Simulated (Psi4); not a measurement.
# SbH3 (SMILES [H][Sb]([H])[H]) at UPBEh-3c/def2-mSVP (density fitting, core potential)

Aim: the vertical ionisation energy of SbH3 at UPBEh-3c/def2-mSVP (density fitting, core potential), from 2 runs. 

The calculation is run with Psi4 1.11.

4 further runs of the same task are left out: 4 set aside as unsound or not needed.

**Experimental background.**

The values are for the gas and come from reference works. The best established concern the shape of the molecule, a threefold-symmetric pyramid with bond angles close to 90°. Microwave spectroscopy gives an Sb–H bond length of 1.704 Å and an H–Sb–H angle of 91.6° [6]. Other compiled bond lengths are 1.7073 ± 0.0025 Å [5] and, as an effective ground-state (r₀) length, 1.71 Å [4]. Other compiled angles are 91.5° [9] and 91.7° [8]. Among these values the lengths span 0.006 Å and the angles 0.2°. The compiled rotational constant is 2.94 cm⁻¹ [4]. It fits this geometry if it refers to rotation about an axis perpendicular to the threefold axis; the constant about the threefold axis itself would be near 2.8 cm⁻¹.

The four fundamentals are equally well placed. Infrared/Raman spectroscopy of the gas puts the symmetric Sb–H stretch ν₁ at 1891 cm⁻¹ and the degenerate stretch ν₃ at 1894 cm⁻¹, so the two nearly coincide [12]. The same source gives 782 cm⁻¹ for the symmetric deformation ν₂ and 831 cm⁻¹ for the degenerate deformation ν₄ [12]. The compiled values 781.5 and 830.9 cm⁻¹ [10] are the same to within rounding. In SbD₃, ν₄ falls to 593 cm⁻¹ [11], lower by a factor of about 1.4, as expected for a motion carried almost wholly by the light atoms.

The first ionisation energy is 9.54 ± 0.03 eV [7], and the ultraviolet absorption has a maximum at 197 nm [13], or about 6.3 eV. The bond dissociation energy for H₂Sb–H is given as 288.3 kJ/mol [13]; the source heads it as a well depth, but it appears to be a dissociation enthalpy near 298 K. Against a static calculation, anharmonicity places the observed stretching fundamentals some 70 cm⁻¹ below the harmonic wavenumbers, and zero-point energy places the H₂Sb–H dissociation energy at 0 K roughly 20 kJ/mol below the well depth; the enthalpy at 298 K lies roughly 6 kJ/mol above the 0 K value.

The electric dipole moment is small. A compiled value of 0.116 D goes back to work of 1951 [15], and the 0.12 D given elsewhere [14] agrees with it to two figures.

The nuclear quadrupole coupling constants e²Qq are also old, from work of 1955. For SbH₃ they are 458.7 ± 0.8 MHz for ¹²¹Sb and 586.0 ± 0.8 MHz for ¹²³Sb [15]. For SbD₃ they are 465.4 ± 0.8 and 592.8 ± 0.8 MHz [15]. Deuteration thus raises the constant by nearly 7 MHz for either nucleus, well beyond the quoted uncertainties. In both species the ¹²³Sb constant is larger by rather more than a quarter, in keeping with the larger quadrupole moment of that nucleus.

The least settled quantity here is the enthalpy of formation of the gas from the elements. The compiled values of 34.681 kcal/mol at 298.15 K [1] and 145.11 kJ/mol [3] are the same figure in different units. Another compiled value at 298.15 K is 34 kcal/mol [2], lower by about 0.7 kcal/mol, which is more than rounding explains.

Sources

[1] a printed reference work, on standard thermochemical properties of inorganic compounds
[2] a printed reference work, on standard thermodynamic data of elements and inorganic compounds
[3] a printed reference work, on standard thermodynamic data of inorganic and small organic substances
[4] a printed reference work, on rotational constants and geometries of four-atomic molecules
[5] a printed reference work, on bonding and structure of organoarsenic and organoantimony compounds
[6] a printed reference work, on gas-phase molecular structures of inorganic molecules
[7] a printed reference work, on ionisation energies of gas-phase atoms and small molecules
[8] a printed reference work, on bond lengths and angles of gas-phase molecules
[9] a printed reference work, on XH stretching frequencies of simple hydrides
[10] a printed reference work, on vibrational frequencies and rotational constants of small molecules
[11] a printed reference work, on vibrational frequencies of pyramidal XH3 molecules
[12] a printed reference work, on spectroscopy and analysis of organoarsenic and related compounds
[13] a printed reference work, on structure and properties of AH3 type molecules
[14] a printed reference work, on dielectric and dipole properties of inorganic substances
[15] a printed reference work, on properties of arsenic, antimony and bismuth trihydrides

This is context; the session makes no direct comparison.

### 1 The structure to begin with

SbH3: 4 atoms, total charge 0, spin state singlet. As SMILES, `[H][Sb]([H])[H]`. Geometry: a GFN2-xTB relaxation, a rough one for these elements and not checked as a minimum.

Bond lengths: Sb1–H2 1.686 Å, Sb1–H3 1.685 Å, Sb1–H4 1.686 Å. Angles: H2–Sb1–H3 88.9°, H2–Sb1–H4 88.6°, H3–Sb1–H4 88.8°.

### 2 A single-point energy at UPBEh-3c/def2-mSVP (density fitting, core potential)

The input, calc.py:

```python
import psi4

psi4.set_memory(1600000000)
psi4.set_num_threads(1)
psi4.set_output_file('h3sb.out', False)

m = psi4.geometry("""
0 1
Sb    -0.01018562     0.01315249     1.40843178
H      2.57533766    -0.05850592    -0.45051071
H     -1.24088866     2.25092838    -0.49401220
H     -1.32426338    -2.20557495    -0.46390887
units au
symmetry c1
no_reorient
no_com
""")

psi4.set_options(dict(reference='uks', scf_type='df'))

result, w = psi4.energy("pbeh-3c", molecule=m, return_wfn=True)
print(f'total energy {result:.8f} hartree = {result * 27.211386:.5f} eV')
```

Launch:

```
$ python calc.py
```

h3sb.out:

```text
[...]
    !!!  WARNING: ECP capability is in beta. Please check occupations closely.  !!!
[...]
  Running in c1 symmetry.
[...]
  Nuclear repulsion =   22.333711315966415
[...]
  Multiplicity = 1
[...]
  Nalpha       = 13
  Nbeta        = 13
[...]
    Number of basis functions: 32
[...]
   @DF-UKS iter   1:  -241.98481330028662   -1.97031e+00   9.43639e-03 DIIS/ADIIS
[...]
   @DF-UKS iter   7:  -242.03899032972146   -2.46442e-09   1.09004e-07 DIIS
[...]
   @S^2 Observed:                7.105427358E-15
[...]
    Orbital Energies [Eh]
    ---------------------
    Alpha Occupied:
       1A     -5.935362     2A     -4.121931     3A     -4.121927
       4A     -4.116437     5A     -1.394725     6A     -1.394722
       7A     -1.389533     8A     -1.389515     9A     -1.385847
      10A     -0.648982    11A     -0.385835    12A     -0.385286
      13A     -0.308321
    Alpha Virtual:
      14A      0.026676    15A      0.027130    16A      0.129268
      17A      0.285679    18A      0.303277    19A      0.303411
      20A      0.326159    21A      0.365859    22A      0.365923
      23A      0.370146    24A      0.569625    25A      0.570006
[...]
  @DF-UKS Final Energy:  -242.03899032972146
   => Energetics <=
    Nuclear Repulsion Energy =             22.3337113159664149
    One-Electron Energy =                -466.1892473350837918
    Two-Electron Energy =                 214.1568883090895383
    DFT Exchange-Correlation Energy =     -12.3489743885282302
    Empirical Dispersion Energy =           0.0086317688346176
    VV10 Nonlocal Energy =                  0.0000000000000000
    Total Energy =                       -242.0389903297214573
[...]
 Multipole Moments:
 ------------------------------------------------------------------------------------
     Multipole            Electronic (a.u.)      Nuclear  (a.u.)        Total (a.u.)
 ------------------------------------------------------------------------------------
 L = 1.  Multiply by 2.5417464519 to convert [e a0] to [Debye]
 Dipole X            :          0.2239498           -0.2240836           -0.0001339
 Dipole Y            :         -0.2874888            0.2893548            0.0018660
 Dipole Z            :        -30.9562457           30.9854992            0.0292535
 Magnitude           :                                                    0.0293132
[...]
```

Standard output:

```text
total energy -242.03899033 hartree = -6586.21639 eV
```

It took 3.6 s on 1 thread of Intel Xeon 6975P-C (Granite Rapids), shared host; peak memory 0.28 GiB.

### 3 The doublet cation

The input, job.in:

```
memory 1600 MB

molecule {
  1 2
  Sb    -0.005390     0.006960     0.745310
  H      1.362810    -0.030960    -0.238400
  H     -0.656650     1.191140    -0.261420
  H     -0.700770    -1.167140    -0.245490
  symmetry c1
  no_reorient
  no_com
}

set globals {
  reference uks
  scf_type  df
}

energy("pbeh-3c")
print_variables()
```

Launch:

```
$ psi4 -i job.in -o job.out -n 1
```

job.out:

```text
[...]
    !!!  WARNING: ECP capability is in beta. Please check occupations closely.  !!!
[...]
  Running in c1 symmetry.
[...]
  Nuclear repulsion =   22.333711328745842
[...]
  Multiplicity = 2
[...]
  Nalpha       = 13
  Nbeta        = 12
[...]
    Number of basis functions: 32
[...]
   @DF-UKS iter   1:  -241.64770209817917   -1.60096e+00   5.95815e-03 DIIS/ADIIS
[...]
   @DF-UKS iter   8:  -241.66459171253433   -1.75497e-08   8.39500e-07 DIIS
[...]
   @S^2 Observed:                7.519633190E-01
[...]
    Orbital Energies [Eh]
    ---------------------
    Alpha Occupied:
       1A     -6.244262     2A     -4.433709     3A     -4.426344
       4A     -4.426339     5A     -1.703149     6A     -1.703105
       7A     -1.701743     8A     -1.694643     9A     -1.694624
      10A     -0.936933    11A     -0.651240    12A     -0.650561
      13A     -0.618085
    Alpha Virtual:
      14A     -0.228555    15A     -0.228158    16A     -0.115869
      17A      0.054855    18A      0.070771    19A      0.070921
      20A      0.076866    21A      0.081534    22A      0.092969
      23A      0.093004    24A      0.310207    25A      0.310575
[...]
  @DF-UKS Final Energy:  -241.66459171253433
   => Energetics <=
    Nuclear Repulsion Energy =             22.3337113287458422
    One-Electron Energy =                -458.4785744456855809
    Two-Electron Energy =                 206.6414055595366221
    DFT Exchange-Correlation Energy =     -12.1697659239657927
    Empirical Dispersion Energy =           0.0086317688345833
    VV10 Nonlocal Energy =                  0.0000000000000000
    Total Energy =                       -241.6645917125343317
[...]
 Multipole Moments:
 ------------------------------------------------------------------------------------
     Multipole            Electronic (a.u.)      Nuclear  (a.u.)        Total (a.u.)
 ------------------------------------------------------------------------------------
 L = 1.  Multiply by 2.5417464519 to convert [e a0] to [Debye]
 Dipole X            :          0.2140863           -0.2240837           -0.0099975
 Dipole Y            :         -0.2755304            0.2893549            0.0138245
 Dipole Z            :        -29.6103044           30.9854991            1.3751947
 Magnitude           :                                                    1.3753005
[...]
```

Wall time 3.9 s (1 thread of Intel Xeon 6975P-C (Granite Rapids), shared host); peak memory 0.29 GiB.

### 4 Summary of results

At UPBEh-3c/def2-mSVP (density fitting, core potential):

| quantity | value |
| --- | --- |
| singlet SbH3: total energy | -242.03899 Eh |
| singlet SbH3: dipole moment | 0.07 D |
| singlet SbH3: HOMO energy | -8.39 eV |
| singlet SbH3: LUMO energy | 0.73 eV |
| singlet SbH3: HOMO–LUMO gap | 9.12 eV |
| doublet cation: total energy | -241.66459 Eh |
| doublet cation: HOMO energy (highest over α and β) | -16.82 eV |
| doublet cation: LUMO energy (lowest over α and β) | -11.94 eV |
| doublet cation: ⟨S²⟩ | 0.752 |
| vertical ionisation energy (to the doublet cation) | 10.188 eV |

In words: Removing an electron at fixed nuclei costs 10.19 eV (235 kcal/mol). −ε(HOMO) before ionisation, 8.39 eV, is 1.80 eV below this ionisation energy.
